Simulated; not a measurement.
# ZnS (P6_3mc): relaxations under a series of pressures, by script

How does ZnS (P6_3mc) give way under pressure? Wanted for ZnS (P6_3mc): relaxations under a series of pressures.

Computed with an electronic-structure code, driven from Python. Level of theory: DFT r2SCAN, plane waves, PAW.

**What was measured.**

A printed reference work, data compilation reports, for a bulk crystal of ZnS at 300 K: lattice constant c 6.2576 Å.

How close the calculation comes is told below.

### 1 Starting point

Symmetry: P6_3mc, No. 186, hexagonal system. The conventional cell has a = 3.811 Å, b = 3.811 Å, c = 6.234 Å, α = 90.00°, β = 90.00°, γ = 120.00°. Zn (site symmetry 3m) is surrounded by 4 S at 2.31 to 2.40 Å. Around S (site symmetry 3m) lie 4 Zn at 2.31 to 2.40 Å.

No structure file is read: the coordinates are typed or built in the script.

### 2 The script

Contents of compress_zns.py:

```python
# -*- coding: utf-8 -*-
"""Volume and enthalpy of ZnS against pressure."""

import warnings

import dft as az
import numpy as np

FUNCTIONAL = "r2scan"
MESH = (6, 6, 4)
FILLING = "Fixed"

def edges_and_angles(cell):
    cell = np.asarray(cell)
    a, b, c = np.linalg.norm(cell, axis=1)
    cosines = cell[1] @ cell[2] / (b * c), cell[0] @ cell[2] / (a * c), cell[0] @ cell[1] / (a * b)
    return (a, b, c, *np.degrees(np.arccos(cosines)))

warnings.simplefilter("ignore", az.DeckWarning)

vectors = np.array([
    [3.811, 0.0, 0.0],
    [-1.9055, 3.300423, 0.0],
    [0.0, 0.0, 6.234],
])
zns = (
    az.Lattice.of(vectors)
    .atom("Zn", (1 / 3, 2 / 3, 0.0))
    .atom("Zn", (2 / 3, 1 / 3, 0.5))
    .atom("S", (1 / 3, 2 / 3, 0.385))
    .atom("S", (2 / 3, 1 / 3, 0.885))
)

base = (
    zns.calculation()
    .functional(FUNCTIONAL)
    .kpoints(*MESH)
    .occupations(FILLING)
)

# H = F + PV, with 1 GPa A^3 = 1/160.21766 eV
rows = []
for pressure in [0, 10, 20, 30, 40]:
    result = base.relax(cell=True, pressure=pressure, force_tolerance=0.03).run(threads=1, pin="off")
    cell = result.lattice.cell_ang
    n_atoms = len(result.lattice.sites)
    volume = abs(np.linalg.det(cell)) / n_atoms
    enthalpy = result.report["free_energy_ev"] / n_atoms + pressure * volume / 160.21766
    rows.append((pressure, volume, enthalpy, *edges_and_angles(cell)))
    print(f"{pressure} GPa done: {volume:.4f} A^3/atom")

print(" P (GPa)  V (A^3/atom)  H (eV/atom)     a       b       c")
for row in rows:
    print("{:8.1f} {:12.4f} {:14.5f} {:7.4f} {:7.4f} {:7.4f}".format(*row[:6]))
p, v = np.array([row[0] for row in rows], float), np.array([row[1] for row in rows])
print("mean bulk modulus between rows (GPa):", np.round(-np.diff(p) / np.diff(np.log(v)), 1))
```

### 3 The input behind the calls

The engine receives this input (first run):

```yaml
crystal:
  lattice:
    - [3.811, 0.0, 0.0]
    - [-1.9055, 3.300423, 0.0]
    - [0.0, 0.0, 6.234]
  atoms:
    - { symbol: Zn, position: [0.3333333333333333, 0.6666666666666666, 0.0] }
    - { symbol: Zn, position: [0.6666666666666666, 0.3333333333333333, 0.5] }
    - { symbol: S, position: [0.3333333333333333, 0.6666666666666666, 0.385] }
    - { symbol: S, position: [0.6666666666666666, 0.3333333333333333, 0.885] }
kpoints:
  mp_grid:
    grid: [6, 6, 4]
hamiltonian:
  xc: r2scan
scf:
  occupations:
    method: fixed
relax:
  f_tol: 0.03
  cell:
    p_target: 0.0
```

### 4 The run

Started as:

```console
$ python compress_zns.py
```

Standard output:

```text
0 GPa done: 19.5965 A^3/atom
10 GPa done: 17.6847 A^3/atom
20 GPa done: 16.4408 A^3/atom
30 GPa done: 15.5289 A^3/atom
40 GPa done: 14.8064 A^3/atom
 P (GPa)  V (A^3/atom)  H (eV/atom)     a       b       c
     0.0      19.5965    -2116.72206  3.8068  3.8068  6.2458
    10.0      17.6847    -2115.56411  3.6733  3.6733  6.0536
    20.0      16.4408    -2114.50149  3.5783  3.5783  5.9307
    30.0      15.5289    -2113.50513  3.5026  3.5026  5.8463
    40.0      14.8064    -2112.55942  3.4378  3.4378  5.7865
mean bulk modulus between rows (GPa): [ 97.4 137.1 175.3 209.9]
```

Run time: 4.8 min. Hardware: 1 thread of Arm Neoverse V1, shared host; peak memory 0.6 GiB.

### 5 The engine's runs

The 5 runs, in the order started:

| run | pressure asked (GPa) | energy from run 1 (meV/atom) | final volume (Å³/atom) | pressure (GPa) | gap on the mesh (eV) | SCF cycles in all | CPU time (s) |
| --- | --- | --- | --- | --- | --- | --- | --- |
| 1 | 0 | 0.00 | 19.60 | -0.03 | 2.78 | 30 | 42 |
| 2 | 10 | 54.16 | 17.68 | 9.98 | 3.26 | 37 | 51 |
| 3 | 20 | 168.27 | 16.44 | 20.00 | 3.59 | 50 | 67 |
| 4 | 30 | 309.21 | 15.53 | 29.96 | 3.48 | 47 | 62 |
| 5 | 40 | 466.07 | 14.81 | 39.96 | 3.17 | 46 | 62 |

### 6 Path of the relaxation of run 1

Step by step:

```csv
step,energy from step 1 (eV/cell),largest force component (eV/Å),pressure (GPa),volume (Å³)
1,0.0000,0.3179,0.13,78.41
2,-0.0112,0.2276,0.04,78.42
3,-0.0203,0.0657,0.31,78.06
4,-0.0215,0.0003,-0.03,78.39
5,-0.0215,0.0005,-0.03,78.39
```

Step 1 is the start. Step 5 repeats the geometry before it on a plane-wave basis chosen anew for that cell, so its energy need not be comparable with the rows above.

«Before» is this run's own start.

|  | before | after | change |
| --- | --- | --- | --- |
| a (Å) | 3.811 | 3.807 | -0.1 % |
| b (Å) | 3.811 | 3.807 | -0.1 % |
| c (Å) | 6.234 | 6.246 | +0.2 % |
| volume (Å³/atom) | 19.60 | 19.60 | 0.0 % |
| shortest distance (Å) | 2.314 | 2.334 | +0.9 % |
| space group (0.01 Å) | P6_3mc | P6_3mc | same |

Forces and stress were held to the start's 12 operations: a distortion of lower symmetry was not tested.

### 7 Path of the relaxation of run 5

Step by step:

```
step  E - E(step 1) (eV/cell)  largest force component (eV/Å)  pressure (GPa)  volume (Å³)
   1                   0.0000                          0.3179            0.13        78.41
   2                   0.4128                          0.3220           15.05        68.09
   3                   2.0448                          0.0515           43.29        58.50
   4                   1.7991                          0.1711           39.51        59.41
   5                   1.8207                          0.0794           39.79        59.31
   6                   1.8404                          0.0024           40.00        59.23
   7                   1.8428                          0.0026           39.96        59.23
```

Step 1 is the start. Step 7 repeats the geometry before it on a plane-wave basis chosen anew for that cell, so its energy need not be comparable with the rows above.

«Before» is this run's own start.

|  | before | after | change |
| --- | --- | --- | --- |
| a (Å) | 3.811 | 3.438 | -9.8 % |
| b (Å) | 3.811 | 3.438 | -9.8 % |
| c (Å) | 6.234 | 5.787 | -7.2 % |
| volume (Å³/atom) | 19.60 | 14.81 | -24.5 % |
| shortest distance (Å) | 2.314 | 2.119 | -8.4 % |
| space group (0.01 Å) | P6_3mc | P6_3mc | same |

Forces and stress were held to the start's 12 operations: a distortion of lower symmetry was not tested.

Under a set pressure the enthalpy E + pV is minimised, so E itself may rise.

### 8 Outcome

```
                                   quantity              value
bulk modulus between neighbouring pressures  97.4 to 209.9 GPa
                              runs compared                  5
                            range of energy    466.07 meV/atom
```

**Reading.** The crystal stiffens as it is compressed. The volume falls from 19.60 Å³ an atom at 0 GPa to 14.81 at 40 GPa, by 24.4 %. Between 0 and 10 GPa, -V dP/dV is about 97 GPa, a mean over that step. A measured lattice constant c of ZnS is 6.2576 Å (300 K; a printed reference work, data compilation); the calculated 6.246 Å misses it by -0.2 %. That is the cell relaxed with r2SCAN, without thermal expansion or zero-point motion. In run 1, the volume hardly changed, and the space group stayed P6_3mc. In run 5, over 5 moves the cell shrank by 24.5 % in volume under the 40 GPa asked, and the space group stayed P6_3mc. What to keep in mind:
- At a fixed pressure a relaxation lowers the enthalpy F + PV, while F alone can rise.
- Symmetry holds the cell in this phase, so another phase that may be stable under pressure is not reached.
